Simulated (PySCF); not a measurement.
# SiCl2 (SMILES Cl[Si]Cl): MP2/STO-3G

Aim: the vertical singlet–triplet gap of SiCl2 at MP2/STO-3G, from 2 runs. The job is set up through a Python script.

Program for the calculation: PySCF 2.14.0.

8 further runs of the same task are left out: 1 that didn't finish, 7 set aside as unsound or not needed.

**What is known from experiment.**

Dichlorosilylene is a bent triatomic molecule with a singlet ground state, ¹A₁. The properties below are for the gas and are quoted from reference works.

Spectroscopy gives a ground-state Si–Cl bond length r₀ of 2.068 Å and a Cl–Si–Cl angle of 101.5° [4]. The r₀ length includes zero-point motion and should exceed the equilibrium length of a static calculation by a few thousandths of an ångström. The symmetric stretch ν₁ lies at 521.6 cm⁻¹ and the bend ν₂ at 200.6 cm⁻¹ [4].

The origin T₀₀ of the transition from the ground state to the excited ¹B₁ state is at 30013.5 cm⁻¹ [4], about 3.7 eV. In the excited state the bond shortens to 2.032 Å and the angle opens to 123.4° [4]. Because the angle changes by 21.9°, a vertical excitation energy calculated at the ground-state geometry lies above T₀₀; the closer counterpart is the energy difference between the two relaxed states, corrected for their zero-point energies. Laser-induced fluorescence detects the molecule in silicon chloride or chlorine plasmas with excitation at 320 nm [5]. That photon energy is about 0.15 eV above the origin, so the wavelength does not mark the origin itself.

For the standard enthalpy of formation of the gas, one compilation lists −171 ± 3 kJ/mol from mass spectrometry, −167 kJ/mol from tensimetric work and −163 ± 2 kJ/mol from flow, static and equilibrium measurements [1]. Other compiled values are −169 ± 3 kJ/mol at 298 K [3] and −165.64 kJ/mol [2]. These values span 8 kJ/mol, and the stated error ranges of the two extremes do not overlap. They can expose a gross error in a calculated enthalpy but are not a fine test.

Sources

[1] a printed reference work, on structures and heats of formation of silylenes
[2] a printed reference work, on thermochemical and exergy tables of inorganic chemicals
[3] a printed reference work, on enthalpies of formation of free radicals
[4] a printed reference work, on spectroscopy of triatomic heavy carbene analogs
[5] a printed reference work, on laser-induced fluorescence detection of plasma species

The runs below aren't set against these values.

### Step 1. The system as given

SiCl2: 3 atoms, total charge 0, spin state singlet. SMILES: `Cl[Si]Cl`. The shape is that of a GFN2-xTB optimisation.

Bond lengths: Si1–Cl2 2.052 Å, Si1–Cl3 2.052 Å. Angles: Cl2–Si1–Cl3 101.1°.

### Step 2. A single-point energy at MP2/STO-3G

Input file job.py:

```python
from pyscf import gto, scf, mp

molecule = gto.M(
    atom='''
Si     0.009713    -0.013134    -1.642815
Cl     2.988848    -0.035791     0.839190
Cl    -2.998561     0.048925     0.803644
''',
    verbose=3,
    basis='sto-3g',
    unit='bohr',
    charge=0,
    spin=0,
    max_memory=1860,
)

mf = scf.RHF(molecule)
mf.conv_tol = 1e-10
mf.kernel()
if not mf.converged:
    mf = mf.newton().run(mf.mo_coeff, mf.mo_occ)

pt = mp.MP2(mf, frozen=15).run()
etot = pt.e_tot
print('E(%s) = %.9f' % ('MP2', etot))
```

Started as:

```console
$ OMP_NUM_THREADS=1 python job.py
```

The log of the run:

```text
converged SCF energy = -1194.84226631012
E(RMP2) = -1194.87999362778  E_corr = -0.0377273176670372
E(SCS-RMP2) = -1194.88266533429  E_corr = -0.0403990241718104
E(MP2) = -1194.879993628
```

Wall time 1.1 s (1 thread of Arm Neoverse N1, shared host); peak memory 0.12 GiB.

### Step 3. The triplet

Input file calc.py:

```python
from pyscf import gto, scf, mp

mol = gto.Mole()
mol.atom = '''
Si       0.005140      -0.006950      -0.869340
Cl       1.581630      -0.018940       0.444080
Cl      -1.586770       0.025890       0.425270
'''
mol.charge = 0
mol.spin = 2
mol.basis = 'sto-3g'
mol.max_memory = 1860
mol.verbose = 4
mol.build()

mf = scf.UHF(mol)
mf.conv_tol = 1e-10
mf.kernel()
if not mf.converged:
    mf = mf.newton().run(mf.mo_coeff, mf.mo_occ)

pt = mp.MP2(mf, frozen=15).run()
energy = pt.e_tot
print('Final energy', energy)
```

Started as:

```console
$ OMP_NUM_THREADS=1 python calc.py
```

The log of the run:

```text
PySCF version 2.14.0

[INPUT] num. atoms = 3
[INPUT] num. electrons = 48
[INPUT] charge = 0
[INPUT] spin (= nelec alpha-beta = 2S) = 2
[INPUT] symmetry False subgroup None
[INPUT] Mole.unit = angstrom
[INPUT] Symbol           X                Y                Z      unit          X                Y                Z       unit  Magmom
[INPUT]  1 Si     0.005140000000  -0.006950000000  -0.869340000000 AA    0.009713192280  -0.013133596566  -1.642814509129 Bohr   0.0
[INPUT]  2 Cl     1.581630000000  -0.018940000000   0.444080000000 AA    2.988847530396  -0.035791412799   0.839189577397 Bohr   0.0
[INPUT]  3 Cl    -1.586770000000   0.025890000000   0.425270000000 AA   -2.998560722676   0.048925009365   0.803643828994 Bohr   0.0

nuclear repulsion = 171.01197876534
number of shells = 15
number of NR pGTOs = 81
number of NR cGTOs = 27
basis = sto-3g
ecp = {}

******** <class 'pyscf.scf.uhf.UHF'> ********
method = UHF
initial guess = minao
damping factor = 0
level_shift factor = 0
DIIS = <class 'pyscf.scf.diis.CDIIS'>
diis_start_cycle = 1
diis_space = 8
diis_damp = 0
SCF conv_tol = 1e-10
SCF conv_tol_grad = None
SCF max_cycles = 50
direct_scf = True
direct_scf_tol = 1e-13
number electrons alpha = 25  beta = 23
Set gradient conv threshold to 1e-05
init E= -1194.11740985874
[... the frontier-level lines of each cycle are left out ...]


cycle= 1 E= -1194.72863360298  delta_E= -0.611  |g|= 0.157  |ddm|= 1.93
cycle= 2 E= -1194.76110889238  delta_E= -0.0325  |g|= 0.0358  |ddm|= 0.457
cycle= 3 E= -1194.76353251843  delta_E= -0.00242  |g|= 0.017  |ddm|= 0.103
cycle= 4 E= -1194.76439154662  delta_E= -0.000859  |g|= 0.00612  |ddm|= 0.087
cycle= 5 E= -1194.76452607338  delta_E= -0.000135  |g|= 0.00265  |ddm|= 0.0344
cycle= 6 E= -1194.76455380102  delta_E= -2.77e-05  |g|= 0.000245  |ddm|= 0.0221
cycle= 7 E= -1194.76455392298  delta_E= -1.22e-07  |g|= 4.03e-05  |ddm|= 0.00114
cycle= 8 E= -1194.76455392631  delta_E= -3.33e-09  |g|= 9.62e-06  |ddm|= 0.000159
cycle= 9 E= -1194.76455392654  delta_E= -2.26e-10  |g|= 1.72e-06  |ddm|= 4.78e-05
cycle= 10 E= -1194.76455392655  delta_E= -1e-11  |g|= 5.34e-07  |ddm|= 9.02e-06
Extra cycle  E= -1194.76455392655  delta_E= -1.36e-12  |g|= 3.05e-07  |ddm|= 1.74e-06
converged SCF energy = -1194.76455392655  <S^2> = 2.0019653  2S+1 = 3.0013099

******** <class 'pyscf.mp.ump2.UMP2'> ********
nocc = (np.int64(10), np.int64(8)), nmo = (12, 12)
frozen orbitals 15
E(UMP2) = -1194.78803840814  E_corr = -0.0234844815893793
E(SCS-UMP2) = -1194.78960123158  E_corr = -0.025047305025904
E_corr(same-spin) = -0.00361623794002059
E_corr(oppo-spin) = -0.0198682436493587
Final energy -1194.7880384081386
```

It took 1.2 s on 1 thread of Arm Neoverse N1, shared host; peak memory 0.12 GiB.

### Step 4. Outcome

At MP2/STO-3G, 15 core orbitals frozen:

```
                                                           quantity           value
                                              singlet: total energy  -1194.87999 Eh
                      singlet: dipole moment (Hartree–Fock density)          2.98 D
                       singlet: HOMO energy (Hartree–Fock orbitals)        -8.33 eV
                       singlet: LUMO energy (Hartree–Fock orbitals)         3.82 eV
                     singlet: HOMO–LUMO gap (Hartree–Fock orbitals)        12.15 eV
              singlet: correlation energy (15 core orbitals frozen)       -37.7 mEh
                                              triplet: total energy  -1194.78804 Eh
                      triplet: dipole moment (Hartree–Fock density)          4.29 D
triplet: HOMO energy (Hartree–Fock orbitals) (highest over α and β)        -6.44 eV
 triplet: LUMO energy (Hartree–Fock orbitals) (lowest over α and β)         1.60 eV
              triplet: correlation energy (15 core orbitals frozen)       -23.5 mEh
                         triplet: ⟨S²⟩ of the reference determinant           2.002
                   vertical energy of the triplet above the singlet        2.502 eV
```

**Reading.** At this shape the triplet lies 2.50 eV (241 kJ/mol) above the singlet. In a minimal basis such a difference can be off by several eV, whatever the method.
